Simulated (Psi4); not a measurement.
# KF (SMILES [F][K]): levels of theory compared

We compute a comparison of 6 runs (HF/STO-3G, B3LYP/6-31G*, DSD-PBEP86/def2-TZVPP, HSE06/def2-TZVPP, TPSSh/def2-TZVPP) of KF. 

Program for the calculation: Psi4 1.11.

1 further run of the same task is left out (set aside as unsound or not needed).

**Experimental background.**

Gaseous potassium fluoride: measured values for comparison with calculation

These values describe the free diatomic molecule KF, not the rock-salt solid, and all come from reference works.

The equilibrium bond length is 217.2 pm [3]. As an Re value, it can be set directly against the minimum of a computed potential curve.

The electric dipole moment is given as 28.68 × 10⁻³⁰ C m [3] and as 8.60 D [4]. The two are the same to the precision quoted, and they test how well a calculation describes charge transfer and polarisation of the ions.

The stretching frequency is 426.0 cm⁻¹ [3]. The source calls it a fundamental, but it is probably the harmonic constant ωe, which is the value to set against a harmonic calculation. The fundamental of this molecule lies lower than ωe by roughly 5 cm⁻¹.

For dissociation into neutral gaseous atoms, the bond energy at 298 K is 118.1 kcal/mol [1], a figure also given simply as the K–F bond energy [2]. A De of 490 kJ/mol, again to neutral atoms, lies about 4 kJ/mol lower after conversion [3]. A computed energy for separation into K⁺ and F⁻ is a different quantity.

The enthalpy of formation of the gas from the elements at 298.15 K is −77.2 kcal/mol [5]. This is an old compiled value, better suited to a consistency check than to a fine test of a thermochemical method.

Sources

[1] a printed reference work, on bond dissociation energies of gaseous molecules
[2] a printed reference work, on lone pairs, electronegativity and diatomic bond energies
[3] a printed reference work, on ionic bonding in gas-phase alkali halide molecules
[4] a printed reference work, on bond lengths and dipole moments of small molecules
[5] a printed reference work, on thermodynamic tables of gaseous halides and elements

This is context; the session makes no direct comparison.

## (1) The molecule

KF has 2 atoms, charge 0, and is taken as a singlet. As SMILES, `[F][K]`. The F1–K2 distance was set to 3.939 Å, away from the relaxed value.

## (2) The energy at HF/STO-3G (run 1)

calc.py reads:

```python
import psi4

psi4.set_memory('1600 MB')
psi4.set_num_threads(1)
psi4.core.set_output_file('output.dat', False)

molecule = psi4.geometry("""
F      4.60389818    -1.68957767     2.30502935
K     -1.73212297     0.57107523    -0.88117929
units bohr
symmetry c1
no_reorient
no_com
""")

psi4.set_options({
    'basis': 'STO-3G',
    'reference': 'rhf',
    'puream': True,
    'e_convergence': 1e-09,
    'd_convergence': 1e-08,
    'scf_type': 'pk',
})

E, wfn = psi4.energy('scf', molecule=molecule, return_wfn=True)
psi4.oeprop(wfn, 'MULLIKEN_CHARGES', 'LOWDIN_CHARGES', 'WIBERG_LOWDIN_INDICES')
print(f'total energy {E:.8f} hartree = {E * 27.211386:.5f} eV')
```

The run is started by

```sh
$ python calc.py
```

output.dat:

```text
[...]
  Running in c1 symmetry.
[...]
  Nuclear repulsion =   22.972659739542287
[...]
  Multiplicity = 1
[...]
  Nalpha       = 14
  Nbeta        = 14
[...]
    Number of basis functions: 18
[...]
   @RHF iter   1:  -690.75794354065397   -5.74126e-01   4.45347e-03 DIIS/ADIIS
[...]
   @RHF iter  61:  -690.82962265932406   -1.47793e-12   9.93912e-09 DIIS
[...]
    Orbital Energies [Eh]
    ---------------------
    Doubly Occupied:
       1A   -131.987382     2A    -25.492100     3A    -14.206932
       4A    -11.310518     5A    -11.310518     6A    -11.310409
       7A     -1.709586     8A     -1.133575     9A     -0.924536
      10A     -0.924536    11A     -0.923423    12A     -0.189543
      13A     -0.189543    14A     -0.009161
[...]
  @RHF Final Energy:  -690.82962265932406
   => Energetics <=
    Nuclear Repulsion Energy =             22.9726597395422871
    One-Electron Energy =               -1004.3610368692375232
    Two-Electron Energy =                 290.5587544703711274
    Total Energy =                       -690.8296226593240590
[...]
 Multipole Moments:
 ------------------------------------------------------------------------------------
     Multipole            Electronic (a.u.)      Nuclear  (a.u.)        Total (a.u.)
 ------------------------------------------------------------------------------------
 L = 1.  Multiply by 2.5417464519 to convert [e a0] to [Debye]
 Dipole X            :        -10.9394705            8.5247472           -2.4147233
 Dipole Y            :          5.2173279           -4.3557697            0.8615583
 Dipole Z            :         -5.2171546            4.0028576           -1.2142970
 Magnitude           :                                                    2.8368448
[...]
  Mulliken Charges: (a.u.)
   Center  Symbol    Alpha    Beta     Spin     Total
       1     F     4.70906  4.70906  0.00000 -0.41811
       2     K     9.29094  9.29094  0.00000  0.41811
   Total alpha = 14.00000, Total beta = 14.00000, Total charge = -0.00000
  Lowdin Charges: (a.u.)
   Center  Symbol    Alpha    Beta     Spin     Total
       1     F     4.70849  4.70849  0.00000 -0.41698
       2     K     9.29151  9.29151  0.00000  0.41698
  Total alpha = 14.00000, Total beta = 14.00000, Total charge = -0.00000
[...]
```

On the terminal:

```text
total energy -690.82962266 hartree = -18798.43152 eV
```

Run time: 2.7 s. Hardware: 1 thread of Intel Xeon Platinum 8259CL at 2.50GHz (Skylake/Cascade Lake), shared host; peak memory 0.19 GiB.

## (3) A single-point energy at B3LYP/6-31G(d) (spherical functions) (run 2)

fk.json reads:

```json
{
 "schema_name": "qcschema_input",
 "schema_version": 1,
 "molecule": {
  "schema_name": "qcschema_molecule",
  "schema_version": 2,
  "symbols": ["F", "K"],
  "geometry": [4.60389818, -1.68957767, 2.30502935, -1.73212297, 0.57107523, -0.88117929],
  "molecular_charge": 0,
  "molecular_multiplicity": 1,
  "fix_symmetry": "c1",
  "fix_com": true,
  "fix_orientation": true
 },
 "driver": "energy",
 "model": {
  "method": "b3lyp",
  "basis": "6-31G*"
 },
 "keywords": {
  "reference": "rks",
  "puream": true,
  "e_convergence": 1e-09,
  "d_convergence": 1e-08,
  "scf_type": "pk",
  "dft_radial_points": 99,
  "dft_spherical_points": 590,
  "scf_properties": ["DIPOLE", "MAYER_INDICES", "QUADRUPOLE"]
 }
}
```

The run is started by

```sh
$ psi4 --qcschema fk.json -n 1 --memory 1600MB
```

stdout:

```text
[...]
  Running in c1 symmetry.
[...]
  Nuclear repulsion =   22.972659739542287
[...]
  Multiplicity = 1
[...]
  Nalpha       = 14
  Nbeta        = 14
[...]
    Number of basis functions: 36
[...]
   @RKS iter   1:  -699.49629186107609   -2.82411e-01   1.80486e-02 DIIS/ADIIS
[...]
   @RKS iter  16:  -699.66491990946236   -9.09495e-13   3.08140e-09 DIIS
[...]
    Orbital Energies [Eh]
    ---------------------
    Doubly Occupied:
       1A   -129.848954     2A    -24.412104     3A    -13.287208
       4A    -10.628813     5A    -10.628813     6A    -10.628624
       7A     -1.451703     8A     -0.855024     9A     -0.816713
      10A     -0.816713    11A     -0.813842    12A     -0.137001
      13A     -0.133221    14A     -0.133221
[...]
  @RKS Final Energy:  -699.66491990946236
   => Energetics <=
    Nuclear Repulsion Energy =             22.9726597395422871
    One-Electron Energy =               -1010.8734629787704762
    Two-Electron Energy =                 323.6881072578694329
    DFT Exchange-Correlation Energy =     -35.4522239281036349
    Empirical Dispersion Energy =           0.0000000000000000
    VV10 Nonlocal Energy =                  0.0000000000000000
    Total Energy =                       -699.6649199094623555
[...]
 Multipole Moments:
 ------------------------------------------------------------------------------------
     Multipole            Electronic (a.u.)      Nuclear  (a.u.)        Total (a.u.)
 ------------------------------------------------------------------------------------
 L = 1.  Multiply by 2.5417464519 to convert [e a0] to [Debye]
 Dipole X            :        -12.8822349            8.5247472           -4.3574877
 Dipole Y            :          5.9104941           -4.3557697            1.5547244
 Dipole Z            :         -6.1941168            4.0028576           -2.1912591
 Magnitude           :                                                    5.1192269
 L = 2.  Multiply by 1.3450342976 to convert [e a0^2] to [Debye ang]
 Quadrupole XX       :       -271.9146775          247.7676557          -24.1470217
 Quadrupole XY       :         92.6816001          -88.8020700            3.8795301
[...]
```

The result, in JSON:

```text
{
 "driver": "energy",
 "model": {
  "method": "b3lyp",
  "basis": "6-31G*"
 },
 "success": true,
 "return_result": -699.6649199094624,
 "properties": {
  "calcinfo_nbasis": 36,
  "calcinfo_nmo": 36,
  "calcinfo_nalpha": 14,
  "calcinfo_nbeta": 14,
  "calcinfo_natom": 2,
  "nuclear_repulsion_energy": 22.972659739542287,
  "return_energy": -699.6649199094624,
  "scf_one_electron_energy": -1010.8734629787705,
  "scf_two_electron_energy": 323.68810725786943,
  "scf_xc_energy": -35.452223928103635,
  "scf_dipole_moment": [-4.35748774254043, 1.5547244466008863, -2.1912591373952317],
  "scf_total_energy": -699.6649199094624,
  "scf_iterations": 16
 }
}
```

It took 5.7 s on 1 thread of Intel Xeon Platinum 8259CL at 2.50GHz (Skylake/Cascade Lake), shared host; peak memory 0.31 GiB.

Runs 3 to 5 aren't shown in full; the table further down has their settings and results.

## (4) The energy at TPSSh/def2-TZVPP (run 6)

job.json reads:

```json
{
 "schema_name": "qcschema_input",
 "schema_version": 1,
 "molecule": {
  "schema_name": "qcschema_molecule",
  "schema_version": 2,
  "symbols": ["F", "K"],
  "geometry": [4.60389818, -1.68957767, 2.30502935, -1.73212297, 0.57107523, -0.88117929],
  "molecular_charge": 0,
  "molecular_multiplicity": 1,
  "fix_symmetry": "c1"
 },
 "driver": "energy",
 "model": {
  "method": "tpssh",
  "basis": "def2-TZVPP"
 },
 "keywords": {
  "puream": true,
  "e_convergence": 1e-09,
  "d_convergence": 1e-08,
  "scf_type": "pk",
  "dft_radial_points": 99,
  "dft_spherical_points": 590,
  "scf_properties": ["LOWDIN_CHARGES", "MULLIKEN_CHARGES", "MAYER_INDICES"]
 }
}
```

The run is started by

```sh
$ psi4 --qcschema job.json -n 1 --memory 1600MB
```

stdout:

```text
[...]
  Running in c1 symmetry.
[...]
  Nuclear repulsion =   22.972659739542284
[...]
  Multiplicity = 1
[...]
  Nalpha       = 14
  Nbeta        = 14
[...]
    Number of basis functions: 64
[...]
   @RKS iter   1:  -699.59811124110786   -2.73099e-01   1.10304e-02 ADIIS/DIIS
[...]
   @RKS iter  14:  -699.78303875345057   -3.52429e-12   2.03100e-09 DIIS
[...]
    Orbital Energies [Eh]
    ---------------------
    Doubly Occupied:
       1A   -129.693972     2A    -24.312672     3A    -13.184532
       4A    -10.509688     5A    -10.509688     6A    -10.509449
       7A     -1.423970     8A     -0.834740     9A     -0.796536
      10A     -0.796536    11A     -0.793055    12A     -0.124945
      13A     -0.119441    14A     -0.119441
[...]
  @RKS Final Energy:  -699.78303875345057
   => Energetics <=
    Nuclear Repulsion Energy =             22.9726597395422836
    One-Electron Energy =               -1011.0225623526239360
    Two-Electron Energy =                 327.9770229735852922
    DFT Exchange-Correlation Energy =     -39.7101591139542407
    Empirical Dispersion Energy =           0.0000000000000000
    VV10 Nonlocal Energy =                  0.0000000000000000
    Total Energy =                       -699.7830387534504553
[...]
 Multipole Moments:
 ------------------------------------------------------------------------------------
     Multipole            Electronic (a.u.)      Nuclear  (a.u.)        Total (a.u.)
 ------------------------------------------------------------------------------------
 L = 1.  Multiply by 2.5417464519 to convert [e a0] to [Debye]
 Dipole X            :          0.0000000           -0.0000000            0.0000000
 Dipole Y            :          0.0000000           -0.0000000            0.0000000
 Dipole Z            :         -4.7320932           -1.3222754           -6.0543685
 Magnitude           :                                                    6.0543685
[...]
  Mulliken Charges: (a.u.)
   Center  Symbol    Alpha    Beta     Spin     Total
       1     F     4.87943  4.87943  0.00000 -0.75886
       2     K     9.12057  9.12057  0.00000  0.75886
   Total alpha = 14.00000, Total beta = 14.00000, Total charge =  0.00000
  Lowdin Charges: (a.u.)
   Center  Symbol    Alpha    Beta     Spin     Total
       1     F     4.87399  4.87399  0.00000 -0.74799
       2     K     9.12601  9.12601  0.00000  0.74799
  Total alpha = 14.00000, Total beta = 14.00000, Total charge =  0.00000
[...]
```

The result, in JSON:

```text
{
 "driver": "energy",
 "model": {
  "method": "tpssh",
  "basis": "def2-TZVPP"
 },
 "success": true,
 "return_result": -699.7830387534506,
 "properties": {
  "calcinfo_nbasis": 64,
  "calcinfo_nmo": 64,
  "calcinfo_nalpha": 14,
  "calcinfo_nbeta": 14,
  "calcinfo_natom": 2,
  "nuclear_repulsion_energy": 22.972659739542284,
  "return_energy": -699.7830387534506,
  "scf_one_electron_energy": -1011.0225623526239,
  "scf_two_electron_energy": 327.9770229735853,
  "scf_xc_energy": -39.71015911395424,
  "scf_dipole_moment": [6.090532041431728e-11, 4.682942302963924e-12, -6.054368548571082],
  "scf_total_energy": -699.7830387534506,
  "scf_iterations": 14
 }
}
```

Run time: 13 s. Hardware: 1 thread of Intel Xeon Platinum 8259CL at 2.50GHz (Skylake/Cascade Lake), shared host; peak memory 0.61 GiB.

## (5) Overview of the runs

```csv
run,level,integration grid,task,energy (Eh),dipole moment (D),HOMO energy (eV),LUMO energy (eV),wall time
1,HF/STO-3G,–,energy,-690.829623,7.21,-0.25,2.64,2.7 s
2,B3LYP/6-31G* (spherical functions),99 radial × 590 angular,energy,-699.664920,13.01,-3.63,-2.45,5.7 s
3,B3LYP/6-31G* (Cartesian functions),99 radial × 590 angular,gradient,-699.666567,12.97,-3.64,-2.49,7.5 s
4,DSD-PBEP86/def2-TZVPP (density fitting for correlation),99 radial × 590 angular,energy,-699.281106,–,-6.48,-1.39,6.9 s
5,HSE06/def2-TZVPP,99 radial × 590 angular,energy,-699.533872,16.23,-3.57,-2.61,19 s
6,TPSSh/def2-TZVPP,99 radial × 590 angular,energy,-699.783039,15.39,-3.25,-2.49,13 s
```

## (6) Summary of results

| quantity | value |
| --- | --- |
| run 6: total energy | -699.78304 Eh |
| run 6: dipole moment | 15.39 D |
| run 6: HOMO energy | -3.25 eV |
| run 6: LUMO energy | -2.49 eV |
| run 6: HOMO–LUMO gap | 0.76 eV |

In words: Over runs 1, 2, 3, 5, 6 the dipole moment (its size) runs from 7.21 D (HF/STO-3G) to 16.23 D (HSE06/def2-TZVPP). The two ends differ in method and basis. The HOMO–LUMO gap runs from 0.76 eV (TPSSh/def2-TZVPP) to 5.08 eV (DSD-PBEP86/def2-TZVPP). A double hybrid's value is that of its SCF part. Totals of different functionals can't be ranked against each other. In run 1 the basis is minimal, so the values are rough. All runs together took 55 s, the longest 19 s.
